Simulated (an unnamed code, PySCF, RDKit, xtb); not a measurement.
# Solving CSeO, step by step, part 3 of 3

Given the formula CSeO and nothing else, which arrangement of the atoms is the most stable in the gas at 298.15 K, and what are its properties?

xtb, the unnamed code and PySCF; isolated molecules. Earlier steps stand in the parts before.

**20. Summary of results**

What follows sums up all 3 parts.

```
                                                       quantity                                                                  value
                                         lowest structure found                                                 O=C=[Se], singlet, C∞v
                                                  next finalist                       [O][C][Se] ‡, triplet, 57.2 kcal/mol higher in G
                      share at equilibrium, among the finalists                                                                100.0 %
                                                         funnel  3 starts, 2 minima at GFN2-xTB, 4 screening runs, 3 relaxed, 3 ranked
harmonic wavenumbers, lowest and highest (PBE0-D3(BJ)/def2-SVP)                                                      478 and 2157 cm⁻¹
                            rotational constants, same geometry                                                            0.1349 cm⁻¹
                                dipole moment (PBE0/def2-TZVPD)                                                                 0.79 D
                                  HOMO energy (PBE0/def2-TZVPD)                                                               -8.10 eV
                                  LUMO energy (PBE0/def2-TZVPD)                                                               -1.12 eV
                                HOMO–LUMO gap (PBE0/def2-TZVPD)                                                                6.97 eV
                     lowest excitation (TD-CAM-B3LYP/def2-SVPD)                                                    4.83 eV (f = 0.000)
            lowest triplet excitation, same level, Tamm-Dancoff                                                                4.23 eV
                                     vertical ionisation energy                                                               10.56 eV
                                     vertical electron affinity                     -0.74 eV (unbound: the value depends on the basis)
                                  vertical triplet less singlet                                                               +4.39 eV
```

**Reading.** `O=C=[Se]` comes out lowest. The margin of 57.2 kcal/mol over the next finalist is beyond the usual error of the last level; it says nothing of structures that weren't ranked. r2SCAN-D4/def2-SVP, PBE0-D3(BJ)/def2-SVP, HF/def2-TZVPP and MP2/def2-TZVPP already put its bonding pattern lowest among the structures in one piece. A large T1 diagnostic among the finalists warns that one reference determinant may not suffice. It concerns: the finalist [C-]1=[O+][Se]1 (singlet). A measured dipole moment is 0.73 D (a printed reference work, data compilation). The calculated dipole moment of 0.79 D is off by +0.06 D. A measured ionisation energy is 10.36 eV (a printed reference work, data compilation). The calculated vertical ionisation energy of 10.56 eV is off by +0.20 eV. Unless marked vertical, the measured value is likely adiabatic, which lies below the vertical one, so the like-for-like miss differs. Lowest found is not proven lowest: the search is finite, and each finalist counts with one conformer.

‡ marks the bonded skeleton alone, with all bonds drawn single: no Lewis structure was assigned that passes a check against the bond lengths.

Wall-clock times with 3 atoms in the input, where recorded: unnamed code (17 runs), 0.58 to 86 s each. They ran on one thread of AMD EPYC (Zen 3). Each time covers all that its run computed. The hosts were shared with other jobs. The unnamed code was a development build.
